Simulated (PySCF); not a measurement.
# C₃H₆: geometry, coupled-cluster ionisations and excitations

Wanted: the coupled-cluster ionisations and excitations of C₃H₆ (`C1CC1`), by calculation.

Computed with PySCF 2.14.0, with density-fitted response routines of our own, on a single molecule in the gas phase. Atoms count from 0, in the outputs and in this text.

## 1. Starting geometry

9 atoms, charge 0, multiplicity 1; geometry from: GFN2-xTB.

Bonds of the start (Å): C0–C1 1.50, C1–C2 1.50, C2–C0 1.50, C0–H3 1.08, C0–H4 1.08, C1–H5 1.08, C1–H6 1.08, C2–H7 1.08, C2–H8 1.08.

## 2. Relaxing the molecule at PBE0-D3(BJ)/def2-TZVP

Job settings and geometry (Å):

```
{"job": {"xc": "PBE0", "basis": "def2-TZVP", "d3": "d3bj", "grid": 2, "kind": "geom"}, "charge": 0, "multiplicity": 1}
C      0.847980     0.156080     0.055680
C     -0.281430    -0.793840    -0.192720
C     -0.566570     0.637770     0.137020
H      1.408780     0.056480     0.972540
H      1.448260     0.469200    -0.784910
H     -0.454280    -1.130960    -1.203430
H     -0.493890    -1.543630     0.554030
H     -0.974110     0.868080     1.109610
H     -0.934740     1.280710    -0.647870
```

**Question.** This job is followed by: EOM-CCSD/cc-pVTZ, vertical, frozen core, gas phase. What will the session give for the following? point group; rotational constants (main isotopes); correlation energy, MP2 and CCSD; T1 diagnostic; first ionisation (EOM-IP-CCSD).

**Answer**, as computed:

```
                            quantity                    value
                         point group                      D3h
rotational constants (main isotopes)  20.36, 20.36, 12.75 GHz
    correlation energy, MP2 and CCSD        -14.06, -14.88 eV
                       T1 diagnostic                   0.0075
      first ionisation (EOM-IP-CCSD)                 10.90 eV
```

**Reading.** Over 3 steps the energy fell by 0.003 eV; of the close pairs, C1–H6 changed most, 1.079 to 1.083 Å. MP2 recovers 94 % of the CCSD correlation energy. For the hole of the first ionisation, Koopmans' theorem lies 0.54 eV above EOM-IP-CCSD.

**Sources of the measured values.**

Q: What is known of its heat of combustion and formation?
A: Reference works give a combustion enthalpy of −2091.3 kJ/mol, with carbon dioxide gas and liquid water as products [4][5]; one of them refers it to 298.15 K [5]. A third compilation gives −499.89 kcal/mol from combustion calorimetry [6], which is the same to within about 0.3 kJ/mol after conversion. A calculation with gaseous water must allow for condensation, which makes the measured reaction more exothermic by roughly 44 kJ per mole of water. The compiled standard enthalpy of formation of the gas is 53.3 kJ/mol, and its standard entropy is 237.6 J/(K mol) [1].

Q: How long is the C–H bond?
A: A compiled value is 1.089 Å [2]. Anharmonic vibration makes an averaged C–H distance longer than the equilibrium one, typically by 0.01 to 0.02 Å, so a static optimisation should give a slightly shorter bond.

Q: How readily does it lose an electron or take up a proton?
A: The compiled first ionization energy is 9.86 eV [3]. It is adiabatic, so it is to be compared with the difference between the relaxed molecule and the relaxed cation, not with a vertical transition. The gas-phase proton affinity is compiled as 179.8 kcal/mol, on an older scale and for the cyclic protonated product, not a ring-opened cation [11].

Q: What does NMR show?
A: Compiled data put the ring protons at 0.2 ppm [9], well upfield of ordinary alkane CH₂ groups. The one-bond C–H coupling is 161.0 Hz [7]. Between protons, the geminal coupling is −4.3 Hz, and the vicinal couplings are 8.97 Hz (cis) and 5.58 Hz (trans) [8]; these were probably measured in the liquid or in solution, not in the gas.

Q: How polarisable is the molecule?
A: A reference work gives a mean static polarisability of 6.3 × 10⁻⁴⁰ C² m² J⁻¹, derived from the dielectric constant [10]. It includes the vibrational (atomic) polarisation, so a purely electronic calculation leaves out part of it.

Sources

[1] a printed reference work, on standard thermodynamic data of inorganic and organic substances
[2] a printed reference work, on semiempirical molecular orbital calculations of molecular geometries
[3] a printed reference work, on ionization energies and electron affinities of organic molecules
[4] a printed reference work, on combustion and vaporisation enthalpies of simple compounds
[5] a printed reference work, on standard thermochemical data of inorganic and organic substances
[6] a printed reference work, on heats of combustion of organic compounds
[7] a printed reference work, on carbon-13 NMR shifts and coupling constants
[8] a printed reference work, on proton NMR spin systems and coupling constants
[9] a printed reference work, on proton NMR shifts, units and azeotrope tables
[10] a printed reference work, on molecular polarisabilities and hyperpolarisabilities of small molecules
[11] a printed reference work, on ion-molecule reactions and isomeric ion reactivity

Of two timed runs behind this (inputs of 9 atoms), the shorter took 33 s of wall time and the longer 4.1 min, on 4 threads of Intel Xeon at 2.5 GHz (Skylake/Cascade Lake). Of these: PBE0-D3(BJ)/def2-TZVP geometry optimisation, 33 s. The hosts were shared, so the times are rough.
